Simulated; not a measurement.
# triplet AsH3: levels of theory compared

Aim: a comparison of 6 runs (U-r2SCAN/STO-3G, U-r2SCAN0/STO-3G, UBLYP/STO-3G, UPBE/STO-3G, USVWN5/STO-3G, UCCSDTQ/STO-3G) of triplet AsH3. 

Program for the calculation: unnamed code.

29 further runs of the same task are left out: 1 that didn't finish, 28 set aside as unsound or not needed.

**Experimental background.**

The values below, all compiled in reference works, refer to gaseous AsH₃ unless AsD₃ is named. The equilibrium As–H distance from microwave and infrared spectroscopy is 1.511 Å, with an equilibrium H–As–H angle of 92.1° [7]; this geometry is the direct counterpart of an optimised structure. Other compiled distances are 152 pm [6] and 1.5192 ± 0.002 Å, the latter being the lower end of a reported range [5]. Other values for the angle are 91.8° [8] and 91.6° [9]. A rotational constant of 3.723 cm⁻¹ is also listed [15], but it is an old value and lies below the usual B₀, near 3.75 cm⁻¹. The dipole moment is given as 0.22 D [13], which agrees with the usual value, and as 0.20 D [14], which is slightly low. The ⁷⁵As quadrupole coupling constant e²Qq is −160.1 ± 0.4 MHz in AsH₃ and −165.9 ± 0.4 MHz in AsD₃ [13]. Both are old values, and later work on AsH₃ gives a magnitude larger by roughly 2 to 3 MHz, well outside the quoted uncertainty.

The fundamentals of AsH₃ are listed as ν₁ = 2116, ν₂ = 905, ν₃ = 2123 and ν₄ = 1003 cm⁻¹ [13]. A second set, from infrared and Raman spectra of the gas, has ν₁ = 2122, ν₂ = 906 and ν₄ = 1005 cm⁻¹ [12]. For ν₁ the lower value is the closer to modern work, while both values of ν₄ are a few cm⁻¹ too high. For AsD₃ the fundamentals are ν₁ = 1523, ν₂ = 660, ν₃ = 1529 and ν₄ = 714 cm⁻¹ [13]. Anharmonicity matters most for the stretches: harmonic frequencies should lie above the observed ones by roughly 90 cm⁻¹ in AsH₃ and by about half as much in AsD₃. Ultraviolet photoelectron spectroscopy gives two sets of energies for ionisation from the 2a₁ orbital, which leaves the ion in its ²A₁ state. The adiabatic values are 9.89 ± 0.01 and 10.06 ± 0.03 eV, and the vertical ones 10.51 ± 0.01 and 10.58 ± 0.02 eV [11]. The adiabatic pair thus differs by 0.17 eV, far more than the stated uncertainties. For the ²E ion state the adiabatic and vertical energies are 11.9 ± 0.1 and 12.9 ± 0.1 eV [11]. The ultraviolet absorption of the neutral molecule has a maximum at 183 nm [10]. The enthalpy of formation from the elements at 298 K is 15.88 kcal/mol [1], also given as 15.9 kcal/mol [2]; at 0 K it is 17.70 kcal/mol [3]. The standard molar entropy at 298.15 K is 222.78 J/(mol K) [4]. The dissociation energy of the H₂As–H bond is listed as 319.2 kJ/mol [10], which is best read as a bond enthalpy near room temperature. A static well depth would be higher by roughly 20 kJ/mol, mainly because zero-point energy is lost when the bond breaks.

Sources

[1] a printed reference work, on standard thermochemical properties of inorganic compounds
[2] a printed reference work, on standard thermodynamic properties of elements and inorganic compounds
[3] a printed reference work, on standard thermochemical data for arsenic and barium compounds
[4] a printed reference work, on thermodynamic functions of common elements and compounds
[5] a printed reference work, on bonding and structure of organoarsenic and organoantimony compounds
[6] a printed reference work, on bonding and hybridisation in main-group hydrides
[7] a printed reference work, on gas-phase structures of small inorganic molecules
[8] a printed reference work, on bond lengths and angles of gas-phase molecules
[9] a printed reference work, on XH stretching frequencies of simple hydrides
[10] a printed reference work, on structure and properties of AH3 type molecules
[11] a printed reference work, on ultraviolet photoelectron ionization energies of small molecules
[12] a printed reference work, on spectroscopy and analysis of organoarsenic and related compounds
[13] a printed reference work, on properties of arsenic, antimony and bismuth trihydrides
[14] a printed reference work, on dipole moments and liquid properties of inorganic substances
[15] a printed reference work, on rotational constants and geometries of four-atomic molecules

The runs below aren't set against these values.

## (1) Starting point

AsH3 has 4 atoms, charge 0, and is taken as a triplet. SMILES of the parent species: `[AsH3]`. The coordinates come from a PBE0-D4/def2-TZVP relaxation. That shape belongs to the parent species and isn't relaxed for this state.

Bond lengths: As1–H2 1.522 Å, As1–H3 1.522 Å, As1–H4 1.522 Å. Angles: H2–As1–H3 92.0°, H2–As1–H4 92.0°, H3–As1–H4 92.0°.

## (2) The energy at U-r2SCAN/STO-3G (run 1)

input.yaml reads:

```yaml
crystal:
  periodic: [false, false, false]
  atoms:
    - symbol: As
      position_ang: [-0.215800, 0.487600, -0.346000]
    - symbol: H
      position_ang: [0.349900, 0.630300, 1.059400]
    - symbol: H
      position_ang: [-1.068000, -0.705500, 0.061100]
    - symbol: H
      position_ang: [0.933900, -0.412500, -0.774500]
basis:
  gaussian:
    orbitals: STO-3G
accuracy: high
magnetization:
  spin_polarized: true
  initial_magnetization: 2
hamiltonian:
  xc: r2scan
```

Started as:

```console
$ dft run input.yaml --threads 1 --pin off --max-ram 2610MiB --events-out events.jsonl --progress --plain --runs-dir runs
```

The program printed:

```text
Warning: RAYON_NUM_THREADS=1 ignored (pool sized by the plan → 1); use --threads N
Functional definition: r2SCAN
  name "r2SCAN"
  parameter k0 = 0.174
  parameter k1 = 0.065
  parameter a1 = 4.9479
  exchange = r2scan_x(k0 = k0, k1 = k1, a1 = a1)
  correlation = r2scan_c
262 factors; integrals over basis functions are off by at most 1.8e-8 eV
mean field evaluation 1: about -60194.5326 eV, gradient 6.2e0 eV
mean field evaluation 2: about -60193.7687 eV, gradient 9.0e0 eV
mean field evaluation 4: about -60194.5921 eV, gradient 4.7e0 eV
mean field evaluation 8: about -60194.8914 eV, gradient 2.2e0 eV
mean field evaluation 16: about -60194.9336 eV, gradient 1.4e0 eV
mean field evaluation 32: about -60190.5288 eV, gradient 8.8e0 eV
mean field evaluation 64: about -60194.9728 eV, gradient 1.8e-2 eV
mean field -60194.95162760 eV, -2212.1236707107 hartree, gradient 2.6e-8 eV, S^2 2.003208; 3 other end points of the search recorded, 0 dependent functions left out
reference -60194.95162835 eV, -2212.1236707382 hartree; 19, 17 occupied and 2, 4 virtual orbitals, 262 factors
Total energy: -60194.95162835 eV, -2212.1236707382 hartree
```

Run time: 21 s. Hardware: 1 thread of Intel Xeon Platinum 8488C (Sapphire Rapids), shared host; peak memory 0.2 GiB.

## (3) The energy at U-r2SCAN0/STO-3G (run 2)

Changes to input.yaml since step 2:

```diff
@@ -14,3 +14,2 @@
     orbitals: STO-3G
-accuracy: high
 magnetization:
@@ -19,2 +18,3 @@
 hamiltonian:
-  xc: r2scan
+  xc: {name: r2SCAN0}
+accuracy: high
```

Started as:

```console
$ dft run input.yaml --threads 1 --pin off --max-ram 2610MiB --events-out events.jsonl --progress --plain --runs-dir runs
```

The program printed:

```text
Warning: RAYON_NUM_THREADS=1 ignored (pool sized by the plan → 1); use --threads N
Functional definition: r2SCAN0
  name "r2SCAN0"
  parameter a = 0.25
[... 3 set-up lines as earlier in the session ...]
  exchange = (1 - a)*r2scan_x(k0 = k0, k1 = k1, a1 = a1) + a*exact_x
[... 1 set-up line as earlier in the session ...]
262 factors; integrals over basis functions are off by at most 1.8e-8 eV
mean field evaluation 1: about -60196.1794 eV, gradient 4.6e0 eV
mean field evaluation 2: about -60196.4291 eV, gradient 1.7e0 eV
mean field evaluation 4: about -60196.4891 eV, gradient 2.5e-1 eV
mean field evaluation 8: about -60196.4915 eV, gradient 1.2e-2 eV
mean field evaluation 16: about -60196.4916 eV, gradient 5.5e-4 eV
mean field evaluation 32: about -60196.4819 eV, gradient 1.1e0 eV
mean field -60196.49160666 eV, -2212.1802638974 hartree, gradient 7.2e-8 eV, S^2 2.004693; 2 other end points of the search recorded, 0 dependent functions left out
reference -60196.49160724 eV, -2212.1802639184 hartree; 19, 17 occupied and 2, 4 virtual orbitals, 262 factors
Total energy: -60196.49160724 eV, -2212.1802639184 hartree
```

Wall time 9.3 s (1 thread of Intel Xeon Platinum 8488C (Sapphire Rapids), shared host); peak memory 0.19 GiB.

Runs 3 to 4 aren't shown in full; the table further down has their settings and results.

## (4) The energy at USVWN5/STO-3G (run 5)

job.yaml reads:

```yaml
crystal:
  periodic: [false, false, false]
  atoms:
    - {symbol: As, position_ang: [-0.215800, 0.487600, -0.346000]}
    - {symbol: H, position_ang: [0.349900, 0.630300, 1.059400]}
    - {symbol: H, position_ang: [-1.068000, -0.705500, 0.061100]}
    - {symbol: H, position_ang: [0.933900, -0.412500, -0.774500]}
basis:
  gaussian:
    orbitals: STO-3G
magnetization:
  spin_polarized: true
  initial_magnetization: 2
hamiltonian:
  xc: {name: SVWN5}
accuracy: high
```

Started as:

```console
$ dft run job.yaml --threads 1 --pin off --max-ram 2610MiB --events-out events.jsonl --progress --plain --runs-dir runs
```

The program printed:

```text
Warning: RAYON_NUM_THREADS=1 ignored (pool sized by the plan → 1); use --threads N
Functional definition: SVWN5
  name "SVWN5"
  exchange = slater_x
  correlation = vwn5_c
262 factors; integrals over basis functions are off by at most 1.8e-8 eV
mean field evaluation 1: about -60095.9125 eV, gradient 6.3e0 eV
mean field evaluation 2: about -60094.5398 eV, gradient 1.1e1 eV
mean field evaluation 4: about -60095.8686 eV, gradient 5.3e0 eV
mean field evaluation 8: about -60096.0680 eV, gradient 3.9e0 eV
mean field evaluation 16: about -60096.3064 eV, gradient 3.8e-2 eV
mean field evaluation 32: about -60093.5834 eV, gradient 5.3e0 eV
mean field evaluation 64: about -60096.3065 eV, gradient 4.9e-5 eV
mean field -60096.30650978 eV, -2208.4985294949 hartree, gradient 3.7e-8 eV, S^2 2.001174; 6 other end points of the search recorded, 0 dependent functions left out
reference -60096.30651126 eV, -2208.4985295491 hartree; 19, 17 occupied and 2, 4 virtual orbitals, 262 factors
Total energy: -60096.30651126 eV, -2208.4985295491 hartree
```

It took 2.2 s on 1 thread of Intel Xeon Platinum 8488C (Sapphire Rapids), shared host; peak memory 0.12 GiB.

## (5) The energy at UCCSDTQ/STO-3G (run 6)

run.yaml reads:

```yaml
crystal:
  periodic: [false, false, false]
  atoms:
    - {symbol: As, position_ang: [-0.215800, 0.487600, -0.346000]}
    - {symbol: H, position_ang: [0.349900, 0.630300, 1.059400]}
    - {symbol: H, position_ang: [-1.068000, -0.705500, 0.061100]}
    - {symbol: H, position_ang: [0.933900, -0.412500, -0.774500]}
basis:
  gaussian: {orbitals: STO-3G}
magnetization: {spin_polarized: true, initial_magnetization: 2}
correlation: {method: ccsdtq, frozen_orbitals: {As: 9, H: 0}}
accuracy: high
scf: {omitted_lower_state_checks: [cluster_reference, increment]}
```

Started as:

```console
$ dft run run.yaml --threads 1 --pin off --max-ram 2610MiB --events-out events.jsonl --progress --plain --runs-dir runs
```

The program printed:

```text
Warning: RAYON_NUM_THREADS=1 ignored (pool sized by the plan → 1); use --threads N
[... 14 lines left out ...]
9 core orbitals not correlated: weight in the atoms' cores, before any rotation towards them, 1.000 or more for the frozen orbitals, at most 0.000 for the correlated occupied ones
[... 82 lines left out ...]
Total energy: -60157.27806884 eV, -2210.7391929622 hartree
Checks for a lower state left out: cluster_reference, increment
```

Wall time 80 s (1 thread of Intel Xeon Platinum 8488C (Sapphire Rapids), shared host); peak memory 0.5 GiB.

## (6) All runs side by side

| run | level | frozen core orbitals | energy (Eh) | ⟨S²⟩ | wall time |
| --- | --- | --- | --- | --- | --- |
| 1 | U-r2SCAN/STO-3G | – | -2212.123671 | 2.003 | 21 s |
| 2 | U-r2SCAN0/STO-3G | – | -2212.180264 | 2.005 | 9.3 s |
| 3 | UBLYP/STO-3G | – | -2211.933205 | 2.001 | 5.4 s |
| 4 | UPBE/STO-3G | – | -2211.636489 | 2.002 | 5.4 s |
| 5 | USVWN5/STO-3G | – | -2208.498530 | 2.001 | 2.2 s |
| 6 | UCCSDTQ/STO-3G | 9 | -2210.739193 | 2.013 | 80 s |

## (7) Results

```
                                          quantity           value
                               run 6: total energy  -2210.73919 Eh
run 6: correlation energy (9 core orbitals frozen)       -51.2 mEh
          run 6: ⟨S²⟩ of the reference determinant           2.013
                              run 6: T1 diagnostic           0.029
```

In words: Totals of different functionals can't be ranked against each other. In runs 1, 2, 3, 4, 5, 6 the basis is minimal, so the values are rough. All runs together took 2.1 min, the longest 80 s.
